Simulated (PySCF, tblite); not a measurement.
# SiCl₄: fragmentation of the cation, part 2 of 4

tblite 0.8.0 and PySCF 2.14.0. Atoms count from 0. Earlier steps stand in the parts before.

### Step 12. Geometry optimisation with GFN2-xTB

This step treats SiCl₃+, `Cl[Si](Cl)=[Cl+]`.

The job: settings as JSON, then the geometry in Å.

```
{"job": {"kind": "relax", "xc": "GFN2-xTB", "basis": "xTB"}, "charge": 1, "multiplicity": 1}
Si     0.020200    -0.004800    -0.012000
Cl    -0.726500     1.911700    -0.037300
Cl     0.013600    -0.725900     1.898400
Cl     1.903400     0.007800    -0.746700
```

Log:

```text
step      E/eV     max force
  0    -408.13336    3.701
  1    -408.41152    3.184
  2    -408.94726    1.710
  3    -409.08588    1.487
  4    -409.31182    0.274
  5    -409.31418    0.159
  6    -409.31514    0.025
  7    -409.31515    0.011
  8    -409.31516    0.011
  9    -409.31517    0.013
 10    -409.31519    0.021
 11    -409.31520    0.016
 12    -409.31521    0.005
```

Relaxation path:

```
step  energy from step 0 (eV)  largest force (eV/Å)
   0                   0.0000                3.7010
   1                  -0.2782                3.1838
   2                  -0.8139                1.7099
   3                  -0.9525                1.4873
   4                  -1.1785                0.2743
   5                  -1.1808                0.1592
   6                  -1.1818                0.0251
   7                  -1.1818                0.0113
   8                  -1.1818                0.0110
   9                  -1.1818                0.0128
  10                  -1.1818                0.0210
  11                  -1.1818                0.0158
  12                  -1.1818                0.0054
```

Close pairs (by a distance rule), those that changed most:

```
   bond  before (Å)  after (Å)  change (Å)
Si0–Cl1       2.057      1.940      -0.117
Si0–Cl2       2.042      1.940      -0.102
Si0–Cl3       2.021      1.939      -0.082
```

The next job starts from the end point, and lists it.

### Step 13. Infrared spectrum with GFN2-xTB

The job: settings as JSON, then the geometry in Å.

```
{"job": {"kind": "ir", "xc": "GFN2-xTB", "basis": "xTB"}, "charge": 1, "multiplicity": 1}
Si     0.302745     0.297152     0.275440
Cl    -0.834360     1.815558    -0.128531
Cl    -0.087994    -0.826049     1.807575
Cl     1.830243    -0.097919    -0.852139
```

Log:

```text
mode    cm-1     km/mol
  1     138.4     16.49
  2     138.4     16.57
  3     245.6      5.50
  4     449.4      0.00
  5     696.7     50.03
  6     697.2     49.99
ZPE 14.150  H(298)-E 30.136  G(298)-E -61.903 kJ/mol  S 308.70 J/(mol K)
```

Which atoms move in the most intense modes:

```
cm⁻¹  km/mol                                   atoms
 138    16.6  Cl2 38 %, Cl1 31 %, Cl3 18 %, Si0 14 %
 138    16.5  Cl3 40 %, Cl1 27 %, Cl2 19 %, Si0 14 %
 246     5.5                                Si0 79 %
 697    50.0            Si0 65 %, Cl1 18 %, Cl2 18 %
 697    50.0                      Si0 65 %, Cl3 24 %
```

### Step 14. Relaxing the molecule at PBE0-D3(BJ)/def2-SVP

This step treats SiCl3+, `Cl[Si](Cl)=[Cl+]`.

The job: settings as JSON, then the geometry in Å.

```
{"job": {"xc": "PBE0", "basis": "def2-SVP", "d3": "d3bj", "grid": 1, "kind": "geom"}, "charge": 1, "multiplicity": 1}
Si     0.302745     0.297152     0.275440
Cl    -0.834360     1.815558    -0.128531
Cl    -0.087994    -0.826049     1.807575
Cl     1.830243    -0.097919    -0.852139
```

Log:

```text
step   0  E = -1668.80616671  max force = 0.010562
step   1  E = -1668.80702732  max force = 0.001233
step   2  E = -1668.80703724  max force = 0.000085
optimisation converged
```

It took 4 s on 1 thread of Arm Neoverse V2, shared host.

Relaxation path:

```
step  energy from step 0 (eV)  largest force component (eV/Å)
   0                   0.0000                          0.5431
   1                  -0.0234                          0.0634
   2                  -0.0237                          0.0044
```

Close pairs (by a distance rule), those that changed most:

```
   bond  before (Å)  after (Å)  change (Å)
Si0–Cl3       1.939      1.963      +0.024
Si0–Cl1       1.940      1.963      +0.023
Si0–Cl2       1.940      1.963      +0.023
```

The end geometry stands in the next job.

```
                         at the end point                value
  point group (found at 0.08 Å tolerance)                  D3h
rotational constants (GHz, main isotopes)  2.502, 2.500, 1.250
```

### Step 15. Single point (SiCl₃+): PBE0-D3(BJ)/def2-TZVP

Geometry: PBE0-D3(BJ)/def2-SVP.

The job: settings as JSON, then the geometry in Å.

```
{"job": {"kind": "sp", "xc": "PBE0", "basis": "def2-TZVP", "d3": "d3bj", "grid": 2}, "charge": 1, "multiplicity": 1}
Si     0.300767     0.295388     0.273723
Cl    -0.846895     1.831950    -0.144286
Cl    -0.095731    -0.830738     1.831606
Cl     1.852566    -0.107845    -0.858478
```

Log:

```text
coarse grid: 6496 points
cycle   1  E = -1669.3252429894  dE =  9.544e-01  |g| = 4.772e-01  |ddm| = 2.079e+00
cycle   2  E = -1669.2291633541  dE =  9.608e-02  |g| = 7.968e-01  |ddm| = 1.148e+00
cycle   3  E = -1669.3946299900  dE = -1.655e-01  |g| = 5.021e-02  |ddm| = 6.468e-01
cycle   4  E = -1669.3948607857  dE = -2.308e-04  |g| = 7.784e-03  |ddm| = 3.547e-02
cycle   5  E = -1669.3948716615  dE = -1.088e-05  |g| = 1.486e-03  |ddm| = 7.231e-03
cycle   6  E = -1669.3948721527  dE = -4.912e-07  |g| = 3.516e-04  |ddm| = 1.431e-03
final grid: 47168 points
cycle   7  E = -1669.3969339727  dE = -1.546e-05  |g| = 3.848e-03  |ddm| = 1.012e-02
cycle   8  E = -1669.3969329685  dE =  1.004e-06  |g| = 3.706e-03  |ddm| = 4.809e-03
cycle   9  E = -1669.3969354705  dE = -2.502e-06  |g| = 9.736e-04  |ddm| = 3.350e-03
cycle  10  E = -1669.3969357346  dE = -2.641e-07  |g| = 6.321e-05  |ddm| = 7.696e-04
cycle  11  E = -1669.3969357355  dE = -8.581e-10  |g| = 1.254e-05  |ddm| = 5.568e-05
converged SCF energy = -1669.3969357355
```

Wall time 2.5 s (1 thread of Arm Neoverse V2, shared host); peak memory 0.52 GiB.

### Step 16. Single point (Cl radical): PBE0-D3(BJ)/def2-TZVP

Geometry: atom.

The job: settings as JSON, then the geometry in Å.

```
{"job": {"kind": "sp", "xc": "PBE0", "basis": "def2-TZVP", "d3": "d3bj", "grid": 2}, "charge": 0, "multiplicity": 2}
Cl     0.000000     0.000000     0.000000
```

Log:

```text
coarse grid: 1624 points
cycle   1  E = -459.9927204949  dE = -7.701e-02  |g| = 9.134e-02  |ddm| = 5.274e-01
cycle   2  E = -459.9967109288  dE = -3.990e-03  |g| = 1.676e-02  |ddm| = 7.045e-02
cycle   3  E = -459.9968541031  dE = -1.432e-04  |g| = 3.925e-03  |ddm| = 1.260e-02
cycle   4  E = -459.9968627245  dE = -8.621e-06  |g| = 6.556e-04  |ddm| = 3.786e-03
final grid: 11752 points
cycle   5  E = -459.9974062419  dE = -5.168e-06  |g| = 2.167e-03  |ddm| = 3.884e-03
cycle   6  E = -459.9974068259  dE = -5.840e-07  |g| = 1.279e-03  |ddm| = 2.528e-03
cycle   7  E = -459.9974072044  dE = -3.785e-07  |g| = 3.216e-05  |ddm| = 1.009e-03
cycle   8  E = -459.9974072050  dE = -6.254e-10  |g| = 8.183e-06  |ddm| = 5.386e-05
converged SCF energy = -459.9974072050
```

Wall time 0.16 s (1 thread of Arm Neoverse V2, shared host).

### Step 17. Optimising the geometry with GFN2-xTB

This step treats SiCl2+ (doublet), labelled `Cl[Si]=[Cl+]` (the label fixes atoms and charge, not where charge and spin sit).

The job: settings as JSON, then the geometry in Å.

```
{"job": {"kind": "relax", "xc": "GFN2-xTB", "basis": "xTB"}, "charge": 1, "multiplicity": 2}
Si     0.317000     0.289300     0.268400
Cl    -0.106500    -0.822100     1.808600
Cl     1.870000    -0.115500    -0.855300
```

Log:

```text
step      E/eV     max force
  0    -282.77033    0.666
  1    -282.77909    0.508
  2    -282.80210    0.722
  3    -282.81578    0.757
  4    -282.84635    0.288
  5    -282.84881    0.143
  6    -282.84972    0.010
```

The steps of the relaxation:

```
step  energy from step 0 (eV)  largest force (eV/Å)
   0                   0.0000                0.6660
   1                  -0.0088                0.5082
   2                  -0.0318                0.7223
   3                  -0.0455                0.7566
   4                  -0.0760                0.2884
   5                  -0.0785                0.1428
   6                  -0.0794                0.0102
```

Close pairs (by a distance rule), those that changed most:

```
   bond  before (Å)  after (Å)  change (Å)
Si0–Cl2       1.959      1.944      -0.016
Si0–Cl1       1.946      1.943      -0.003
```

The end geometry stands in the next job.

### Step 18. Infrared spectrum with GFN2-xTB

The job: settings as JSON, then the geometry in Å.

```
{"job": {"kind": "ir", "xc": "GFN2-xTB", "basis": "xTB"}, "charge": 1, "multiplicity": 2}
Si     0.405207     0.174085     0.297731
Cl    -0.206793    -0.786898     1.872062
Cl     1.882149    -0.035458    -0.948048
```

Log:

```text
mode    cm-1     km/mol
  1     163.4      5.23
  2     502.4      3.47
  3     714.9     80.73
ZPE 8.258  H(298)-E 20.667  G(298)-E -64.060 kJ/mol  S 284.18 J/(mol K)
```

The strongest bands and the atoms that carry them (share of the mass-weighted mode):

```
cm⁻¹  km/mol                         atoms
 163     5.2  Si0 41 %, Cl1 30 %, Cl2 30 %
 502     3.5  Cl2 35 %, Cl1 35 %, Si0 31 %
 715    80.7  Si0 68 %, Cl1 16 %, Cl2 16 %
```

### Step 19. Geometry optimisation at PBE0-D3(BJ)/def2-SVP

This step treats SiCl2+ (doublet), labelled `Cl[Si]=[Cl+]` (the label fixes atoms and charge, not where charge and spin sit).

The job: settings as JSON, then the geometry in Å.

```
{"job": {"xc": "PBE0", "basis": "def2-SVP", "d3": "d3bj", "grid": 1, "kind": "geom"}, "charge": 1, "multiplicity": 2}
Si     0.405207     0.174085     0.297731
Cl    -0.206793    -0.786898     1.872062
Cl     1.882149    -0.035458    -0.948048
```

Log:

```text
step   0  E = -1208.79813875  max force = 0.023095
step   1  E = -1208.80279464  max force = 0.002470
step   2  E = -1208.80288302  max force = 0.000835
step   3  E = -1208.80288936  max force = 0.000309
optimisation converged
```

Wall time 4.3 s (1 thread of Arm Neoverse V2, shared host).

Step by step:

```
step  energy from step 0 (eV)  largest force component (eV/Å)
   0                   0.0000                          1.1876
   1                  -0.1267                          0.1270
   2                  -0.1291                          0.0429
   3                  -0.1293                          0.0159
```

Close pairs (by a distance rule), those that changed most:

```
   bond  before (Å)  after (Å)  change (Å)
Si0–Cl1       1.943      1.982      +0.039
Si0–Cl2       1.944      1.982      +0.038
```

The end geometry stands in the next job.

```
                         at the end point                 value
  point group (found at 0.08 Å tolerance)                   C2v
rotational constants (GHz, main isotopes)  26.860, 2.420, 2.220
                                     ⟨S²⟩                 0.754
```

### Step 20. Single point (SiCl2+ (doublet)): PBE0-D3(BJ)/def2-TZVP

Geometry: PBE0-D3(BJ)/def2-SVP.

The job: settings as JSON, then the geometry in Å.

```
{"job": {"kind": "sp", "xc": "PBE0", "basis": "def2-TZVP", "d3": "d3bj", "grid": 2}, "charge": 1, "multiplicity": 2}
Si     0.305487     0.278805     0.255888
Cl    -0.118001    -0.838913     1.836722
Cl     1.893192    -0.088481    -0.871464
```

Log:

```text
coarse grid: 4872 points
cycle   1  E = -1209.1615597711  dE =  6.991e-01  |g| = 2.994e-01  |ddm| = 1.323e+00
cycle   2  E = -1209.0746147977  dE =  8.694e-02  |g| = 5.136e-01  |ddm| = 9.569e-01
cycle   3  E = -1209.2268345061  dE = -1.522e-01  |g| = 4.357e-02  |ddm| = 4.544e-01
cycle   4  E = -1209.2274027176  dE = -5.682e-04  |g| = 9.174e-03  |ddm| = 4.435e-02
cycle   5  E = -1209.2274615234  dE = -5.881e-05  |g| = 3.363e-03  |ddm| = 1.626e-02
cycle   6  E = -1209.2274699716  dE = -8.448e-06  |g| = 1.225e-03  |ddm| = 5.709e-03
final grid: 35424 points
cycle   7  E = -1209.2288844779  dE = -1.072e-05  |g| = 3.012e-03  |ddm| = 6.648e-03
cycle   8  E = -1209.2288803624  dE =  4.115e-06  |g| = 3.879e-03  |ddm| = 5.015e-03
cycle   9  E = -1209.2288878042  dE = -7.442e-06  |g| = 4.601e-04  |ddm| = 3.454e-03
cycle  10  E = -1209.2288879434  dE = -1.392e-07  |g| = 7.664e-05  |ddm| = 4.580e-04
cycle  11  E = -1209.2288879495  dE = -6.071e-09  |g| = 3.524e-05  |ddm| = 1.179e-04
converged SCF energy = -1209.2288879495
```

Wall time 2.3 s (1 thread of Arm Neoverse V2, shared host).

### Step 21. Fragmentation of the cation: PBE0-D3(BJ)/def2-TZVP

This step combines the energies above: geometries from PBE0-D3(BJ)/def2-SVP, zero-point and thermal terms from GFN2-xTB.

The job: settings as JSON, then the geometry in Å.

```
{"job": {"kind": "ms", "cap": 8, "geom": {"xc": "PBE0", "basis": "def2-SVP", "d3": "d3bj", "grid": 1}, "level": {"xc": "PBE0", "basis": "def2-TZVP", "d3": "d3bj"}}, "charge": 0, "multiplicity": 1}
Cl    -1.169699    -1.172372    -1.180808
Si     0.003982     0.001285    -0.006674
Cl    -0.715782     1.903004    -0.014318
Cl    -0.003891    -0.718304     1.895162
Cl     1.905857    -0.006789    -0.726117
```

Output (the driver's rows laid out field by field):

```text
fragmentation thresholds of the radical cation, PBE0-D3(BJ)/def2-TZVP // PBE0-D3(BJ)/def2-SVP

row 1
  mz                      133
  route                   bond cut
  ion                     formula Cl3Si, charge 1, multiplicity 1, smiles Cl[Si](Cl)=[Cl+], kept yes, pieces 1, point_group D3h
  lost                    formula Cl, charge 0, multiplicity 2, smiles [Cl], kept yes, pieces 1
  threshold_ev            12.5843
  electronic_ev           12.6031
  enthalpy                1215.44

row 2
  mz                      98
  route                   bond cut
  ion                     formula Cl2Si, charge 1, multiplicity 2, smiles Cl[Si]=[Cl+], kept yes, pieces 1, point_group C2v
  lost                    formula Cl, charge 0, multiplicity 2, smiles [Cl], kept yes, pieces 1; formula Cl, charge 0, multiplicity 2, smiles [Cl], kept yes, pieces 1
  from_mz                 133
  threshold_ev            17.1667
  electronic_ev           17.2465
  enthalpy                1660.18
```

Wall time 2.2 min (1 thread of Arm Neoverse V2, shared host).

Key values:

```
            quantity     value
 vertical ionisation  11.49 eV
adiabatic ionisation  11.18 eV
```

Thresholds above the neutral molecule, for the routes that were computed (an m/z can be reached lower by another route):

```
m/z               ion         lost     route     eV
133  Cl[Si](Cl)=[Cl+]         [Cl]  bond cut  12.58
 98      Cl[Si]=[Cl+]  [Cl] + [Cl]  bond cut  17.17
```

### Step 22. Single point (SiCl4): PBE0-D3(BJ)/6-31G*

Geometry: PBE0-D3(BJ)/def2-SVP.

The job: settings as JSON, then the geometry in Å.

```
{"job": {"kind": "sp", "xc": "PBE0", "basis": "6-31G*", "d3": "d3bj", "grid": 2}, "charge": 0, "multiplicity": 1}
Cl    -1.169699    -1.172372    -1.180808
Si     0.003982     0.001285    -0.006674
Cl    -0.715782     1.903004    -0.014318
Cl    -0.003891    -0.718304     1.895162
Cl     1.905857    -0.006789    -0.726117
```

Log:

```text
coarse grid: 8120 points
cycle   1  E = -2129.6711817037  dE =  6.785e-01  |g| = 4.664e-01  |ddm| = 2.516e+00
cycle   2  E = -2129.6202436801  dE =  5.094e-02  |g| = 6.434e-01  |ddm| = 1.423e+00
cycle   3  E = -2129.7390912527  dE = -1.188e-01  |g| = 3.482e-02  |ddm| = 8.168e-01
cycle   4  E = -2129.7394041262  dE = -3.129e-04  |g| = 6.667e-03  |ddm| = 5.072e-02
cycle   5  E = -2129.7394172310  dE = -1.310e-05  |g| = 4.328e-04  |ddm| = 1.063e-02
cycle   6  E = -2129.7394172961  dE = -6.503e-08  |g| = 6.370e-05  |ddm| = 8.782e-04
final grid: 58912 points
cycle   7  E = -2129.6803310959  dE = -5.391e-06  |g| = 1.823e-03  |ddm| = 1.216e-02
cycle   8  E = -2129.6803316680  dE = -5.721e-07  |g| = 1.252e-03  |ddm| = 4.824e-03
cycle   9  E = -2129.6803321077  dE = -4.397e-07  |g| = 1.596e-04  |ddm| = 1.944e-03
cycle  10  E = -2129.6803321149  dE = -7.234e-09  |g| = 4.805e-05  |ddm| = 2.612e-04
converged SCF energy = -2129.6803321149
```

It took 1.7 s on 1 thread of Arm Neoverse V2, shared host.

### Step 23. Single point (SiCl4+ (doublet)): PBE0-D3(BJ)/6-31G*

Geometry: PBE0-D3(BJ)/def2-SVP, that of another charge or spin state.

The job: settings as JSON, then the geometry in Å.

```
{"job": {"kind": "sp", "xc": "PBE0", "basis": "6-31G*", "d3": "d3bj", "grid": 2}, "charge": 1, "multiplicity": 2}
Cl    -1.169699    -1.172372    -1.180808
Si     0.003982     0.001285    -0.006674
Cl    -0.715782     1.903004    -0.014318
Cl    -0.003891    -0.718304     1.895162
Cl     1.905857    -0.006789    -0.726117
```

Log:

```text
final grid: 58912 points
cycle   1  E = -2129.0935977552  dE =  1.325e-01  |g| = 4.256e-01  |ddm| = 1.204e+00
cycle   2  E = -2128.8809679223  dE =  2.126e-01  |g| = 7.081e-01  |ddm| = 1.768e+00
cycle   3  E = -2129.2229368455  dE = -3.420e-01  |g| = 1.881e-01  |ddm| = 9.829e-01
cycle   4  E = -2129.2358576607  dE = -1.292e-02  |g| = 1.358e-01  |ddm| = 3.796e-01
cycle   5  E = -2129.2496408933  dE = -1.378e-02  |g| = 3.694e-02  |ddm| = 2.400e-01
cycle   6  E = -2129.2505634024  dE = -9.225e-04  |g| = 1.408e-02  |ddm| = 5.771e-02
cycle   7  E = -2129.2508267855  dE = -2.634e-04  |g| = 4.024e-03  |ddm| = 4.773e-02
cycle   8  E = -2129.2509070292  dE = -8.024e-05  |g| = 4.569e-03  |ddm| = 3.270e-02
cycle   9  E = -2129.2509679515  dE = -6.092e-05  |g| = 4.228e-03  |ddm| = 2.479e-02
cycle  10  E = -2129.2510560992  dE = -8.815e-05  |g| = 3.348e-03  |ddm| = 3.798e-02
cycle  11  E = -2129.2512604950  dE = -2.044e-04  |g| = 2.737e-03  |ddm| = 1.250e-01
cycle  12  E = -2129.2512776421  dE = -1.715e-05  |g| = 2.133e-03  |ddm| = 1.224e-02
cycle  13  E = -2129.2513566751  dE = -7.903e-05  |g| = 1.736e-03  |ddm| = 1.002e-01
cycle  14  E = -2129.2513682040  dE = -1.153e-05  |g| = 7.800e-04  |ddm| = 2.659e-02
cycle  15  E = -2129.2513723288  dE = -4.125e-06  |g| = 7.733e-04  |ddm| = 2.367e-02
cycle  16  E = -2129.2513731315  dE = -8.027e-07  |g| = 2.188e-04  |ddm| = 4.087e-03
cycle  17  E = -2129.2513734461  dE = -3.146e-07  |g| = 1.158e-04  |ddm| = 7.403e-03
cycle  18  E = -2129.2513734706  dE = -2.443e-08  |g| = 7.252e-05  |ddm| = 2.930e-03
cycle  19  E = -2129.2513734842  dE = -1.363e-08  |g| = 3.450e-05  |ddm| = 4.260e-04
cycle  20  E = -2129.2513734946  dE = -1.038e-08  |g| = 3.721e-05  |ddm| = 1.331e-03
cycle  21  E = -2129.2513734961  dE = -1.568e-09  |g| = 3.192e-05  |ddm| = 2.501e-04
converged SCF energy = -2129.2513734961
```

It took 6.8 s on 1 thread of Arm Neoverse V2, shared host.

### Step 24. Single point (SiCl₄): PBE0-D3(BJ)/6-31G*

Geometry: PBE0-D3(BJ)/def2-SVP, that of another charge or spin state.

The job: settings as JSON, then the geometry in Å.

```
{"job": {"kind": "sp", "xc": "PBE0", "basis": "6-31G*", "d3": "d3bj", "grid": 2}, "charge": 0, "multiplicity": 1}
Cl    -1.653954    -0.844373    -0.530003
Si     0.120871     0.196871    -0.081040
Cl    -0.202189     1.927734     0.822333
Cl     0.319166    -1.412117     1.267947
Cl     1.451032     0.144597    -1.545550
```

Log:

```text
coarse grid: 8120 points
cycle   1  E = -2129.6152357423  dE =  7.431e-01  |g| = 4.995e-01  |ddm| = 2.568e+00
cycle   2  E = -2129.5417201212  dE =  7.352e-02  |g| = 7.271e-01  |ddm| = 1.645e+00
cycle   3  E = -2129.6968519475  dE = -1.551e-01  |g| = 3.550e-02  |ddm| = 9.578e-01
cycle   4  E = -2129.6971689207  dE = -3.170e-04  |g| = 9.275e-03  |ddm| = 5.738e-02
cycle   5  E = -2129.6971937308  dE = -2.481e-05  |g| = 1.099e-03  |ddm| = 1.455e-02
cycle   6  E = -2129.6971940371  dE = -3.063e-07  |g| = 4.144e-04  |ddm| = 2.090e-03
final grid: 58912 points
cycle   7  E = -2129.6391035747  dE = -5.295e-06  |g| = 1.709e-03  |ddm| = 1.106e-02
cycle   8  E = -2129.6391039502  dE = -3.754e-07  |g| = 1.343e-03  |ddm| = 4.865e-03
cycle   9  E = -2129.6391044626  dE = -5.125e-07  |g| = 2.506e-04  |ddm| = 2.205e-03
cycle  10  E = -2129.6391044820  dE = -1.931e-08  |g| = 4.611e-05  |ddm| = 3.864e-04
cycle  11  E = -2129.6391044825  dE = -5.439e-10  |g| = 1.010e-05  |ddm| = 5.439e-05
converged SCF energy = -2129.6391044825
```

Wall time 1.7 s (1 thread of Arm Neoverse V2, shared host).

### Step 25. Single point (SiCl4+ (doublet), Cl[Si](Cl)(Cl)[Cl+]): PBE0-D3(BJ)/6-31G*

Geometry: PBE0-D3(BJ)/def2-SVP.

The job: settings as JSON, then the geometry in Å.

```
{"job": {"kind": "sp", "xc": "PBE0", "basis": "6-31G*", "d3": "d3bj", "grid": 2}, "charge": 1, "multiplicity": 2}
Cl    -1.653954    -0.844373    -0.530003
Si     0.120871     0.196871    -0.081040
Cl    -0.202189     1.927734     0.822333
Cl     0.319166    -1.412117     1.267947
Cl     1.451032     0.144597    -1.545550
```

Log:

```text
final grid: 58912 points
cycle   1  E = -2128.9613311185  dE =  2.537e-01  |g| = 5.271e-01  |ddm| = 1.486e+00
cycle   2  E = -2128.4279125943  dE =  5.334e-01  |g| = 1.078e+00  |ddm| = 2.508e+00
cycle   3  E = -2129.2034556218  dE = -7.755e-01  |g| = 2.666e-01  |ddm| = 1.509e+00
cycle   4  E = -2129.2438196655  dE = -4.036e-02  |g| = 1.338e-01  |ddm| = 3.207e-01
cycle   5  E = -2129.2544815483  dE = -1.066e-02  |g| = 6.072e-02  |ddm| = 1.415e-01
cycle   6  E = -2129.2572580596  dE = -2.777e-03  |g| = 1.960e-02  |ddm| = 1.024e-01
cycle   7  E = -2129.2575321031  dE = -2.740e-04  |g| = 6.244e-03  |ddm| = 3.552e-02
cycle   8  E = -2129.2575621150  dE = -3.001e-05  |g| = 9.153e-04  |ddm| = 1.092e-02
cycle   9  E = -2129.2575630305  dE = -9.155e-07  |g| = 2.349e-04  |ddm| = 2.339e-03
cycle  10  E = -2129.2575631704  dE = -1.399e-07  |g| = 9.085e-05  |ddm| = 1.073e-03
cycle  11  E = -2129.2575631938  dE = -2.335e-08  |g| = 4.101e-05  |ddm| = 4.268e-04
cycle  12  E = -2129.2575631994  dE = -5.591e-09  |g| = 1.680e-05  |ddm| = 2.328e-04
converged SCF energy = -2129.2575631994
```

It took 4 s on 1 thread of Arm Neoverse V2, shared host.

(Part 2 of 4 ends here.)
